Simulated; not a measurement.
**AlCo (Pm-3m): relaxations under a series of pressures in Python**

How does AlCo (Pm-3m) give way under pressure? A script is to give relaxations under a series of pressures; the system is AlCo (Pm-3m).

Program: an electronic-structure code through its Python package. Level of theory: DFT r2SCAN, plane waves, PAW. These are calculated values, not measurements.

**What was measured.**

From a printed reference work, monograph, for a bulk crystal of AlCo: lattice constant a 2.86 Å.

The results are compared with them further down.

### 1 The structure

It takes space group Pm-3m (No. 221, cubic). Conventional cell: a = 2.819 Å, b = 2.819 Å, c = 2.819 Å, α = 90.00°, β = 90.00°, γ = 90.00°. Al (site symmetry m-3m) has 8 Co at 2.44 Å as nearest neighbours. Co (site symmetry m-3m) is surrounded by 8 Al at 2.44 Å.

No structure file is read: the coordinates are typed or built in the script.

### 2 Script

compress_alco.py

```python
"""Cell of AlCo under pressure."""

from dataclasses import dataclass
import warnings

import dft as az
import numpy as np


@dataclass(frozen=True)
class RunConfig:
    xc: str = "r2scan"
    occupations: str = "gaussian"


cfg = RunConfig()

def edges_and_angles(cell):
    cell = np.asarray(cell)
    a, b, c = np.linalg.norm(cell, axis=1)
    cosines = cell[1] @ cell[2] / (b * c), cell[0] @ cell[2] / (a * c), cell[0] @ cell[1] / (a * b)
    return (a, b, c, *np.degrees(np.arccos(cosines)))


def main() -> None:
    warnings.simplefilter("ignore", az.DeckWarning)

    alco = (
        az.Lattice.from_parameters(2.819403, 2.819403, 2.819403, alpha=90.0, beta=90.0, gamma=90.0)
        .atom("Al", (0.0, 0.0, 0.0))
        .atom("Co", (0.5, 0.5, 0.5))
        .moments(Co=1.8)
    )

    base = alco.calculation()
    base = base.functional(cfg.xc).kpoints(12)
    base = base.occupations(cfg.occupations)
    base = base.spin("collinear")

    # H = F + PV, with 1 GPa A^3 = 1/160.21766 eV
    rows = []
    for pressure in [0, 10, 20, 30, 40]:
        res = base.relax(cell=True, pressure=pressure, force_tolerance=0.03).run(threads=1)
        cell = res.lattice.cell_ang
        n_atoms = len(res.lattice.sites)
        volume = abs(np.linalg.det(cell)) / n_atoms
        enthalpy = res.report["free_energy_ev"] / n_atoms + pressure * volume / 160.21766
        rows.append((pressure, volume, enthalpy, *edges_and_angles(cell)))
        print(f"{pressure} GPa done: {volume:.4f} A^3/atom")

    print(" P (GPa)  V (A^3/atom)  H (eV/atom)     a       b       c")
    for row in rows:
        print("{:8.1f} {:12.4f} {:14.5f} {:7.4f} {:7.4f} {:7.4f}".format(*row[:6]))
    p, v = np.array([row[0] for row in rows], float), np.array([row[1] for row in rows])
    print("mean bulk modulus between rows (GPa):", np.round(-np.diff(p) / np.diff(np.log(v)), 1))


if __name__ == "__main__":
    main()
```

### 3 Launch

Command:

```sh
$ python compress_alco.py
```

What it wrote:

```text
RunWarning: the net moment that the starting moments add up to was not kept: the SCF closed with a net magnetisation of 1.0e-1 μB in size, at most 0.1 of the 1.8 μB that the starting moments add up to as vectors. Its absolute magnetisation is 2.2e-1 μB, where they sum to 1.8 μB in size (1 site): that figure counts also what cancels out within the cell. The system's net moment may be that small; this SCF shows only that its start led to no larger one. To try another start: change the starting moments (crystal.atoms[].spin, magnetization.per_species, magnetization.initial_magnetization, or on a non-collinear deck that types none of these the spinor_matrix: blocks that start its atoms; where [...]
0 GPa done: 11.2618 A^3/atom
RunWarning: the starting moments were not kept: the SCF closed with an absolute magnetisation of 1.5e-1 μB, where they sum to 1.8 μB in size (1 site). That is at most 0.1 of that sum. The system's moment may be that small; this SCF shows only that its start led to no larger one. This SCF took its magnetisation from the state that an earlier stage of the run handed on, and the starting moments (crystal.atoms[].spin, magnetization.per_species, magnetization.initial_magnetization, or on a non-collinear deck that types none of these the spinor_matrix: blocks that start its atoms; where the total moment is fixed, keep their sum and leave initial_magnetization as it is) reach it only through that [...]
10 GPa done: 10.7538 A^3/atom
20 GPa done: 10.3406 A^3/atom
30 GPa done: 9.9990 A^3/atom
40 GPa done: 9.7035 A^3/atom
 P (GPa)  V (A^3/atom)  H (eV/atom)     a       b       c
     0.0      11.2618    -2836.51182  2.8241  2.8241  2.8241
    10.0      10.7538    -2835.82537  2.7810  2.7810  2.7810
    20.0      10.3406    -2835.16777  2.7449  2.7449  2.7449
    30.0       9.9990    -2834.53340  2.7143  2.7143  2.7143
    40.0       9.7035    -2833.91879  2.6873  2.6873  2.6873
mean bulk modulus between rows (GPa): [216.7 255.2 297.6 333.4]
```

(Warnings from the package without file and line, shortened, repeats left out.)

Wall time 5.6 min (1 thread of Arm Neoverse V2, shared host); peak memory 0.51 GiB.

### 4 Run by run

The 5 runs, in the order started:

```csv
run,pressure asked (GPa),energy from run 1 (meV/atom),final volume (Å³/atom),pressure (GPa),moment (μB/cell),SCF cycles in all,CPU time (s)
1,0,0.00,11.26,0.01,0.10,51,44
2,10,15.25,10.75,9.98,0.08,84,70
3,20,53.22,10.34,19.96,0.00,92,77
4,30,106.16,10.00,29.95,0.00,86,70
5,40,170.45,9.70,40.00,0.00,94,73
```

Energies are free energies F = E - TS of the smeared occupations. 

### 5 Path of the relaxation of run 1

The steps of the relaxation:

| step | E - E(step 1) (eV/cell) | largest force component (eV/Å) | pressure (GPa) | volume (Å³) |
| --- | --- | --- | --- | --- |
| 1 | 0.0000 | 0.0000 | 1.00 | 22.41 |
| 2 | -0.0003 | 0.0000 | 0.43 | 22.48 |
| 3 | -0.0003 | 0.0000 | 0.00 | 22.52 |
| 4 | -0.0003 | 0.0000 | 0.01 | 22.52 |

Step 1 is the start. Step 4 repeats the geometry before it on a plane-wave basis chosen anew for that cell, so its energy need not be comparable with the rows above.

«Before» is this run's own start.

|  | before | after | change |
| --- | --- | --- | --- |
| a (Å) | 2.819 | 2.824 | +0.2 % |
| b (Å) | 2.819 | 2.824 | +0.2 % |
| c (Å) | 2.819 | 2.824 | +0.2 % |
| volume (Å³/atom) | 11.21 | 11.26 | +0.5 % |
| shortest distance (Å) | 2.442 | 2.446 | +0.2 % |
| space group (0.01 Å) | Pm-3m | Pm-3m | same |

Forces and stress were held to the start's 48 operations: a distortion of lower symmetry was not tested.

### 6 Path of the relaxation of run 5

Step by step:

```
step  energy from step 1 (eV/cell)  largest force component (eV/Å)  pressure (GPa)  volume (Å³)
   1                        0.0000                          0.0000            1.00        22.41
   2                        0.2079                          0.0000           29.71        20.02
   3                        0.3728                          0.0000           42.44        19.28
   4                        0.3388                          0.0000           39.98        19.41
   5                        0.3395                          0.0000           39.93        19.41
   6                        0.3405                          0.0000           40.00        19.41
   7                        0.3405                          0.0000           40.00        19.41
```

Step 1 is the start. Steps 5, 7 each repeat the geometry before them on a plane-wave basis chosen anew, so the energy can jump there without any move.

«Before» is this run's own start.

|  | before | after | change |
| --- | --- | --- | --- |
| a (Å) | 2.819 | 2.687 | -4.7 % |
| b (Å) | 2.819 | 2.687 | -4.7 % |
| c (Å) | 2.819 | 2.687 | -4.7 % |
| volume (Å³/atom) | 11.21 | 9.70 | -13.4 % |
| shortest distance (Å) | 2.442 | 2.327 | -4.7 % |
| space group (0.01 Å) | Pm-3m | Pm-3m | same |

The run keeps the 48 symmetry operations of the start, so it could not have lowered the symmetry.

Under a set pressure the enthalpy E + pV is minimised, so E itself may rise.

### 7 Outcome

| quantity | value |
| --- | --- |
| bulk modulus between neighbouring pressures | 216.7 to 333.4 GPa |
| runs compared | 5 |
| range of energy | 170.45 meV/atom |

In words: The crystal stiffens as it is compressed. The volume falls from 11.26 Å³ an atom at 0 GPa to 9.70 at 40 GPa, by 13.8 %. Between 0 and 10 GPa, -V dP/dV is about 217 GPa, a mean over that step. Against the measured lattice constant a of AlCo, 2.86 Å (a printed reference work, monograph), the calculated 2.824 Å is off by -1.3 %. That is the cell relaxed with r2SCAN, without thermal expansion or zero-point motion. In run 1, over 2 moves the cell grew by 0.5 % in volume, and the space group stayed Pm-3m. In run 5, over 4 moves the cell shrank by 13.4 % in volume under the 40 GPa asked, and the space group stayed Pm-3m. Caveats:
- The SCF didn't keep the moments it started from (some shrank, vanished or turned); what is printed is the state reached.
- At a fixed pressure a relaxation lowers the enthalpy F + PV, while F alone can rise.
- r2SCAN tends to overestimate the moments of itinerant magnets.
- This cell is a computed structure, which may not be the phase found in nature.
- Symmetry holds the cell in this phase, so another phase that may be stable under pressure is not reached. The starting moments were not kept in at least one run, so it stands on a weaker or other magnetic state than the one typed.
